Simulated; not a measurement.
# NClO (nitrosyl chloride): levels of theory compared

Aim: a comparison of 6 runs (UHF/STO-3G, B2PLYP/STO-3G, BHLYP/STO-3G, revPBE/STO-3G, MP2/STO-3G, CCSD/STO-3G) of NClO (nitrosyl chloride). 

The calculation is run with an electronic-structure code.

50 further runs of the same task are left out: 5 that didn't finish, 45 set aside as unsound or not needed.

**Experimental background.**

Nitrosyl chloride is a bent triatomic molecule in which nitrogen is the central atom, bonded to oxygen and to chlorine. The properties below refer to the gas and are compiled values from reference works.

The Cl–N–O angle is 113.3° in the r0 structure, which is an effective geometry for the ground vibrational level [6]. The rotational constants of that level are A0 = 2.849 cm⁻¹, B0 = 0.191 cm⁻¹ and C0 = 0.179 cm⁻¹ [6]. Since B0 and C0 differ by only 0.012 cm⁻¹ while A0 is some fifteen times larger, the molecule is a near-prolate asymmetric top. Its total dipole moment is 1.9 D [5], and its first ionisation energy is 10.87 ± 0.01 eV [4].

The enthalpy of formation of the gas from the elements is 51.71 kJ/mol at 298.15 K [1]; a second work lists the standard value as 51.7 kJ/mol [3]. For the ideal gas at 0 K it is 12.83 ± 0.2 kcal/mol [2], or about 54 kJ/mol. The difference of about 2 kJ/mol between the two temperatures is in line with the heat contents involved, as the elements together take up slightly more heat on warming than the compound does. Zero-point motion makes the 0 K enthalpy higher, by roughly 0.7 kcal/mol, than the static energy difference between the molecule and its elements.

Sources

[1] a printed reference work, on standard thermodynamic data of inorganic substances
[2] a printed reference work, on enthalpies of formation of small gas molecules
[3] a printed reference work, on standard thermodynamic properties of inorganic substances
[4] a printed reference work, on gas-phase ionization energies and ion thermochemistry of chlorine compounds
[5] a printed reference work, on dielectric and surface properties of inorganic substances
[6] a printed reference work, on rotational constants and geometry of small molecules

The runs below aren't set against these values.

## Step 1: The structure to begin with

NClO: 3 atoms, total charge 0, spin state singlet. SMILES: `O=NCl`. The Cl3–N2 distance was set to 4.860 Å, away from the relaxed value. At this shape a bond of the SMILES string is far longer than usual.

Bond lengths: O1–N2 1.127 Å.

## Step 2: A single-point energy at UHF/STO-3G (run 1)

The input, input.yaml:

```yaml
crystal:
  periodic: [false, false, false]
  atoms:
    - symbol: O
      position_ang: [2.656353, -2.644509, 1.177181]
    - symbol: N
      position_ang: [1.708323, -2.905729, 0.627461]
    - symbol: Cl
      position_ang: [-1.052130, 0.937900, -0.478040]
basis:
  gaussian:
    orbitals: STO-3G
hamiltonian:
  xc: hf
magnetization:
  spin_polarized: true
  initial_magnetization: 0
accuracy: high
```

The run is started by

```bash
dft run input.yaml --threads 1 --pin off --max-ram 3480MiB --events-out events.jsonl --progress --plain --runs-dir runs
```

Output:

```text
Warning: RAYON_NUM_THREADS=1 ignored (pool sized by the plan → 1); use --threads N
Functional definition: HF
  name "HF"
  exchange = exact_x
  correlation = 0
278 factors; integrals over basis functions are off by at most 3.2e-8 eV
mean field evaluation 1: about -15831.1224 eV, gradient 5.6e0 eV
mean field evaluation 2: about -15831.1251 eV, gradient 5.7e0 eV
mean field evaluation 4: about -15831.2488 eV, gradient 2.3e0 eV
mean field evaluation 8: about -15714.3119 eV, gradient 8.2e0 eV
mean field evaluation 16: about -15833.3226 eV, gradient 1.5e-2 eV
mean field evaluation 32: about -15838.7599 eV, gradient 2.0e-4 eV
mean field evaluation 64: about -15838.7578 eV, gradient 8.1e-7 eV
mean field evaluation 96: about -15838.7598 eV, gradient 1.4e-2 eV
mean field evaluation 128: about -15838.7587 eV, gradient 2.1e-2 eV
mean field evaluation 160: about -15838.7573 eV, gradient 5.3e-3 eV
mean field evaluation 192: about -15838.7562 eV, gradient 8.0e-2 eV
mean field evaluation 224: about -15838.7056 eV, gradient 2.8e-1 eV
mean field evaluation 256: about -15838.7518 eV, gradient 1.1e-1 eV
mean field evaluation 288: about -15838.5165 eV, gradient 4.5e0 eV
mean field evaluation 320: about -15838.6028 eV, gradient 1.3e0 eV
mean field evaluation 352: about -15838.7338 eV, gradient 2.2e-1 eV
mean field evaluation 384: about -15838.7310 eV, gradient 2.2e-1 eV
mean field evaluation 416: about -15831.2658 eV, gradient 1.4e0 eV
mean field -15838.75997891 eV, -582.0636933277 hartree, gradient 5.1e-8 eV, S^2 1.097253; 6 other end points of the search recorded, 0 dependent functions left out
reference -15838.75997891 eV, -582.0636933277 hartree; 16, 16 occupied and 3, 3 virtual orbitals, 278 factors
Total energy: -15838.75997891 eV, -582.0636933277 hartree
```

Run time: 1.4 s. Hardware: 1 thread of Arm Neoverse V1, shared host.

## Step 3: A single-point energy at B2PLYP/STO-3G (run 2)

The input, input.yaml:

```yaml
crystal:
  periodic: [false, false, false]
  atoms:
    - {symbol: O, position_ang: [2.656353, -2.644509, 1.177181]}
    - {symbol: "N", position_ang: [1.708323, -2.905729, 0.627461]}
    - {symbol: Cl, position_ang: [-1.052130, 0.937900, -0.478040]}
basis:
  gaussian:
    orbitals: STO-3G
total_charge: 0
hamiltonian:
  xc: {name: B2PLYP}
correlation:
  frozen_orbitals: {Cl: 5, "N": 1, O: 1}
accuracy: high
```

The run is started by

```bash
dft run input.yaml --threads 1 --pin off --max-ram 3480MiB --events-out events.jsonl --progress --plain --runs-dir runs
```

Output (excerpt; [...] marks lines left out):

```text
Warning: RAYON_NUM_THREADS=1 ignored (pool sized by the plan → 1); use --threads N
Functional definition: B2PLYP
  name "B2PLYP"
[...]
278 factors; integrals over basis functions are off by at most 3.2e-8 eV
[...]
mean field -15858.19389103 eV, -582.7778764254 hartree, gradient 2.8e-8 eV, S^2 0.000000; 6 other end points of the search recorded, 0 dependent functions left out; unrestricted orbitals would lower it
7 core orbitals not correlated: weight in the atoms' cores, before any rotation towards them, 1.000 or more for the frozen orbitals, at most 0.000 for the correlated occupied ones
reference -15858.19390857 eV, -582.7778770700 hartree; 9, 9 occupied and 3, 3 virtual orbitals, 278 factors
second order -16.99922489 eV of doubles, -0.00000000 eV of singles
Total energy: -15862.78369929 eV, -582.9465487679 hartree
```

Run time: 5.4 s. Hardware: 1 thread of Arm Neoverse V1, shared host.

Run 3 isn't shown in full; the table further down has it.

## Step 4: A single-point energy at revPBE/STO-3G (run 4)

The input, job.yaml:

```yaml
crystal:
  periodic: [false, false, false]
  atoms:
    - symbol: O
      position_ang: [2.656353, -2.644509, 1.177181]
    - symbol: N
      position_ang: [1.708323, -2.905729, 0.627461]
    - symbol: Cl
      position_ang: [-1.052130, 0.937900, -0.478040]
basis:
  gaussian:
    orbitals: STO-3G
hamiltonian:
  xc: {name: revPBE}
accuracy: high
```

The run is started by

```bash
dft run job.yaml --threads 1 --pin off --max-ram 3480MiB --events-out events.jsonl --progress --plain --runs-dir runs
```

Output (excerpt; [...] marks lines left out):

```text
Warning: RAYON_NUM_THREADS=1 ignored (pool sized by the plan → 1); use --threads N
Functional definition: revPBE
  name "revPBE"
[...]
278 factors; integrals over basis functions are off by at most 3.2e-8 eV
[...]
mean field -15868.05137980 eV, -583.1401324562 hartree, gradient 7.3e-8 eV, S^2 0.000000; 9 other end points of the search recorded, 0 dependent functions left out
reference -15868.05138169 eV, -583.1401325255 hartree; 16, 16 occupied and 3, 3 virtual orbitals, 278 factors
Total energy: -15868.05138169 eV, -583.1401325255 hartree
```

It took 12 s on 1 thread of Arm Neoverse V1, shared host.

Run 5 isn't shown in full; the table further down has it.

## Step 5: The energy at CCSD/STO-3G (run 6)

The input, job.yaml:

```yaml
crystal:
  periodic: [false, false, false]
  atoms:
    - {symbol: O, position_ang: [2.656353, -2.644509, 1.177181]}
    - {symbol: "N", position_ang: [1.708323, -2.905729, 0.627461]}
    - {symbol: Cl, position_ang: [-1.052130, 0.937900, -0.478040]}
basis:
  gaussian: {orbitals: STO-3G}
correlation: {method: ccsd, frozen_orbitals: {Cl: 5, "N": 1, O: 1}}
accuracy: high
scf: {omitted_lower_state_checks: [cluster_reference, increment]}
```

The run is started by

```bash
dft run job.yaml --threads 1 --pin off --max-ram 3480MiB --events-out events.jsonl --progress --plain --runs-dir runs
```

Output:

```text
Warning: RAYON_NUM_THREADS=1 ignored (pool sized by the plan → 1); use --threads N
[... 14 lines left out ...]
7 core orbitals not correlated: weight in the atoms' cores, before any rotation towards them, 1.000 or more for the frozen orbitals, at most 0.000 for the correlated occupied ones
[... 80 lines left out ...]
WARN: these amplitudes may be one of several solutions (largest doubles amplitude 1.07, level shift 13.22 eV)
Total energy: -15841.47155571 eV, -582.1633419374 hartree
Checks for a lower state left out: cluster_reference, increment
```

It took 0.4 s on 1 thread of Arm Neoverse V1, shared host.

## Step 6: All runs side by side

```csv
run,level,frozen core orbitals,energy (Eh),wall time
1,UHF/STO-3G,–,-582.063693,1.4 s
2,B2PLYP/STO-3G,7,-582.946549,5.4 s
3,BHLYP/STO-3G,–,-583.109041,2.8 s
4,revPBE/STO-3G,–,-583.140133,12 s
5,MP2/STO-3G,7,-582.204934,0.32 s
6,CCSD/STO-3G,7,-582.163342,0.4 s
```

## Step 7: Outcome

| quantity | value |
| --- | --- |
| run 6: total energy | -582.16334 Eh |
| run 6: correlation energy (7 core orbitals frozen) | -299.5 mEh |
| run 6: T1 diagnostic | 0.140 |

**Reading.** Below the UHF energy at the same shape and in the same basis (STO-3G): MP2 -141.2 mEh; CCSD -99.6 mEh. Some of these start from another determinant than that one, so these aren't their correlation energies. Totals of different functionals can't be ranked against each other. In run 6 the T1 diagnostic is large, so a single reference may not serve. In runs 2, 5, 6 the log says that unrestricted orbitals would lower the reference, so the values rest on an unstable closed-shell determinant (other closed-shell runs at this shape may share the fault). In runs 1, 2, 3, 4, 5, 6 the basis is minimal, so the values are rough. In runs 2, 3, 4, 5, 6 a closed-shell determinant meets a far-stretched bond, which it describes badly. Spin contamination of the reference: run 1 ⟨S²⟩ = 1.10. Where it is this large, the reference is a mixture of spin states, and values that rest on it are in doubt. All runs together took 22 s, the longest 12 s.
